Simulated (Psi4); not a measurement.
# AlCl3 (SMILES Cl[Al](Cl)Cl): B2PLYP/6-311+G(d,p) (density fitting for correlation)

What is the energy change on altering one bond length of AlCl3 at B2PLYP/6-311+G** (density fitting for correlation)? 

The results are computed with Psi4 1.11.

**What is known from experiment.**

The AlCl₃ monomer is a planar molecule of D₃h symmetry, in which three equivalent polar Al–Cl bonds surround an aluminium atom that is short of an electron pair and therefore readily forms the chlorine-bridged dimer Al₂Cl₆.

For the length of these bonds, one reference work gives 2.063 Å from gas electron diffraction [5] and another gives 206.8 pm (2.068 Å) [4], a difference of 0.005 Å. The electron-diffraction distance is averaged over thermal vibration and so exceeds the equilibrium distance of a static calculation, by roughly 0.01 Å.

The valence orbitals appear in the gas-phase photoelectron spectrum, for which a reference work lists six bands. The first four, at 12.01, 12.47, 12.73 and 13.33 eV, are assigned to chlorine π orbitals, and the last two, at 14.04 and 15.97 eV, to σ-bonding orbitals [3]. This count matches the symmetry: in D₃h the six chlorine π orbitals form four levels, two of them doubly degenerate, and the three σ-bonding orbitals form two levels, one of them doubly degenerate. The π bands span 1.32 eV, and the two σ bands lie 1.93 eV apart.

The enthalpy of formation of the gaseous monomer from the elements is given in compilations as −584.50 kJ/mol [1] and −583.2 kJ/mol [2], which differ by 1.3 kJ/mol. Both refer to one mole of AlCl₃ units as separate molecules, so the energy released on dimerisation is not included.

Sources

[1] a printed reference work, on thermochemical data of aluminium and boron compounds
[2] a printed reference work, on standard thermodynamic data of inorganic compounds
[3] a printed reference work, on photoelectron spectra of gaseous metal halides and oxides
[4] a printed reference work, on bond lengths and angles of period 3 molecules
[5] a printed reference work, on gas-phase structures of small inorganic molecules

This is context; the session makes no direct comparison.

### 1 The system as given

The species is AlCl3 (4 atoms), meant as a singlet with charge 0. As SMILES, `Cl[Al](Cl)Cl`. Geometry: relaxed at PBE0-D4/def2-TZVP.

Bond lengths: Cl1–Al2 2.069 Å, Al2–Cl3 2.069 Å, Al2–Cl4 2.069 Å. Angles: Cl1–Al2–Cl3 120.0°, Cl1–Al2–Cl4 120.0°, Cl3–Al2–Cl4 120.0°.

### 2 The energy at B2PLYP/6-311+G(d,p) (density fitting for correlation)

The input, alcl3.xyz:

```xyz
4
AlCl3
Cl    -1.135050    -0.108440     1.726210
Al     0.000010     0.000000    -0.000020
Cl     1.741960    -1.104030    -0.163630
Cl    -0.606920     1.212480    -1.562570
```

The input, run.py:

```python
import psi4

psi4.set_memory('2200 MB')
psi4.set_num_threads(1)
psi4.set_output_file('alcl3.out', False)

with open('alcl3.xyz') as f:
    atoms = ''.join(f.readlines()[2:])
geom = psi4.geometry('0 1\n' + atoms + 'symmetry c1')

options = {'basis': '6-311+G**', 'reference': 'rks', 'puream': True, 'e_convergence': 1e-09, 'd_convergence': 1e-08, 'scf_type': 'pk', 'dft_radial_points': 99, 'dft_spherical_points': 590, 'num_frozen_docc': 20}
psi4.set_options(options)

E = psi4.energy('b2plyp', molecule=geom)
print('E =', round(E, 9))
```

Started as:

```bash
$ python run.py
```

alcl3.out:

```text
[...]
  Running in c1 symmetry.
[...]
  Nuclear repulsion =  297.623989262121370
[...]
  Multiplicity = 1
[...]
  Nalpha       = 32
  Nbeta        = 32
[...]
    Number of basis functions: 120
[...]
   @RKS iter   1: -1622.51098138717475   -2.97709e-01   3.33583e-03 DIIS/ADIIS
[...]
   @RKS iter   9: -1622.57047247900800   -2.27374e-12   1.87117e-09 DIIS
[...]
    Orbital Energies [Eh]
    ---------------------
    Doubly Occupied:
       1A   -102.937049     2A   -102.937049     3A   -102.937047
       4A    -57.153667     5A     -9.933353     6A     -9.933351
       7A     -9.933341     8A     -7.572668     9A     -7.572667
      10A     -7.572666    11A     -7.569509    12A     -7.569509
      13A     -7.569507    14A     -7.568938    15A     -7.568938
      16A     -7.568936    17A     -4.546065    18A     -3.003583
      19A     -3.000500    20A     -3.000499    21A     -0.965948
      22A     -0.947535    23A     -0.947534    24A     -0.538618
      25A     -0.470717    26A     -0.470715    27A     -0.435201
      28A     -0.417936    29A     -0.417934    30A     -0.410193
      31A     -0.410191    32A     -0.391721
[...]
  @RKS Final Energy: -1622.57047247900800
   => Energetics <=
    Nuclear Repulsion Energy =            297.6239892621213698
    One-Electron Energy =               -2836.6359999016913207
    Two-Electron Energy =                 965.7964283094596567
    DFT Exchange-Correlation Energy =     -49.3548901488978942
    Empirical Dispersion Energy =           0.0000000000000000
    VV10 Nonlocal Energy =                  0.0000000000000000
    Total Energy =                      -1622.5704724790080036
[...]
 Multipole Moments:
 ------------------------------------------------------------------------------------
     Multipole            Electronic (a.u.)      Nuclear  (a.u.)        Total (a.u.)
 ------------------------------------------------------------------------------------
 L = 1.  Multiply by 2.5417464519 to convert [e a0] to [Debye]
 Dipole X            :          0.0000278           -0.0000023            0.0000255
 Dipole Y            :         -0.0000077            0.0000006           -0.0000071
 Dipole Z            :         -0.0000478            0.0000041           -0.0000437
 Magnitude           :                                                    0.0000511
[...]
```

On the terminal:

```text
E = -1622.721785758
```

Run time: 22 s. Hardware: 1 thread of AMD EPYC 7R43 (Zen 3), shared host; peak memory 0.71 GiB.

### 3 The distorted shape at the same level

The input, alcl3.xyz:

```xyz
4
AlCl3
Cl    -1.305289    -0.124704     1.985115
Al     0.000010     0.000000    -0.000020
Cl     1.741960    -1.104030    -0.163630
Cl    -0.606920     1.212480    -1.562570
```

The input, run.py:

```python
import numpy as np
from ase.calculators.psi4 import Psi4
from ase.io import read

atoms = read('alcl3.xyz')
calc = Psi4(atoms=atoms, method='b2plyp', basis='6-311+G**', memory='2200MB', num_threads=1, charge=0, multiplicity=1, label='calc')
calc.psi4.set_options({'puream': True, 'e_convergence': 1e-09, 'd_convergence': 1e-08, 'scf_type': 'pk', 'dft_radial_points': 99, 'dft_spherical_points': 590, 'num_frozen_docc': 20})
atoms.calc = calc

print(f'energy: {atoms.get_potential_energy():.6f} eV')
```

Started as:

```bash
$ python run.py
```

calc.dat:

```text
[...]
  Running in c1 symmetry.
[...]
  Nuclear repulsion =  284.232421928588565
[...]
  Multiplicity = 1
[...]
  Nalpha       = 32
  Nbeta        = 32
[...]
    Number of basis functions: 120
[...]
   @RKS iter   1: -1622.48107807214728   -4.27867e-01   3.41762e-03 ADIIS/DIIS
[...]
   @RKS iter  10: -1622.55008312756490   -8.18545e-12   4.47437e-09 DIIS
[...]
    Orbital Energies [Eh]
    ---------------------
    Doubly Occupied:
       1A   -102.950418     2A   -102.950417     3A   -102.922078
       4A    -57.181789     5A     -9.946423     6A     -9.946416
       7A     -9.914499     8A     -7.585861     9A     -7.585861
      10A     -7.582492    11A     -7.582492    12A     -7.581930
      13A     -7.581930    14A     -7.554495    15A     -7.550463
      16A     -7.550086    17A     -4.569828    18A     -3.027746
      19A     -3.024531    20A     -3.023767    21A     -0.972240
      22A     -0.959286    23A     -0.912497    24A     -0.540420
      25A     -0.477839    26A     -0.453772    27A     -0.439467
      28A     -0.421055    29A     -0.416527    30A     -0.414752
      31A     -0.384961    32A     -0.380128
[...]
  @RKS Final Energy: -1622.55008312756490
   => Energetics <=
    Nuclear Repulsion Energy =            284.2324219285885647
    One-Electron Energy =               -2809.6087910638307221
    Two-Electron Energy =                 952.1467689550289606
    DFT Exchange-Correlation Energy =     -49.3204829473515076
    Empirical Dispersion Energy =           0.0000000000000000
    VV10 Nonlocal Energy =                  0.0000000000000000
    Total Energy =                      -1622.5500831275649034
[...]
 Multipole Moments:
 ------------------------------------------------------------------------------------
     Multipole            Electronic (a.u.)      Nuclear  (a.u.)        Total (a.u.)
 ------------------------------------------------------------------------------------
 L = 1.  Multiply by 2.5417464519 to convert [e a0] to [Debye]
 Dipole X            :          0.3388015           -0.0099814            0.3288201
 Dipole Y            :          0.0323594           -0.0009528            0.0314066
 Dipole Z            :         -0.5152668            0.0151806           -0.5000862
 Magnitude           :                                                    0.5993290
[...]
```

On the terminal:

```text
energy: -44155.965971 eV
```

It took 24 s on 1 thread of AMD EPYC 7R43 (Zen 3), shared host; peak memory 0.74 GiB.

### 4 Summary of results

Level: B2PLYP/6-311+G** (density fitting for correlation), 20 core orbitals frozen.

| quantity | value |
| --- | --- |
| first shape: total energy | -1622.72179 Eh |
| first shape: HOMO energy (SCF part's orbitals) | -10.66 eV |
| first shape: LUMO energy (SCF part's orbitals) | -0.69 eV |
| first shape: HOMO–LUMO gap (SCF part's orbitals) | 9.97 eV |
| distorted shape: total energy | -1622.70183 Eh |
| distorted shape: HOMO energy (SCF part's orbitals) | -10.34 eV |
| distorted shape: LUMO energy (SCF part's orbitals) | -1.38 eV |
| distorted shape: HOMO–LUMO gap (SCF part's orbitals) | 8.96 eV |
| energy change with the Cl1–Al2 bond stretched from 2.069 to 2.379 Å | 0.543 eV |

**Reading.** With the Cl1–Al2 bond stretched from 2.069 to 2.379 Å the energy rises by 0.54 eV (52.4 kJ/mol). The first shape isn't relaxed at this level, so the change isn't measured from a minimum.
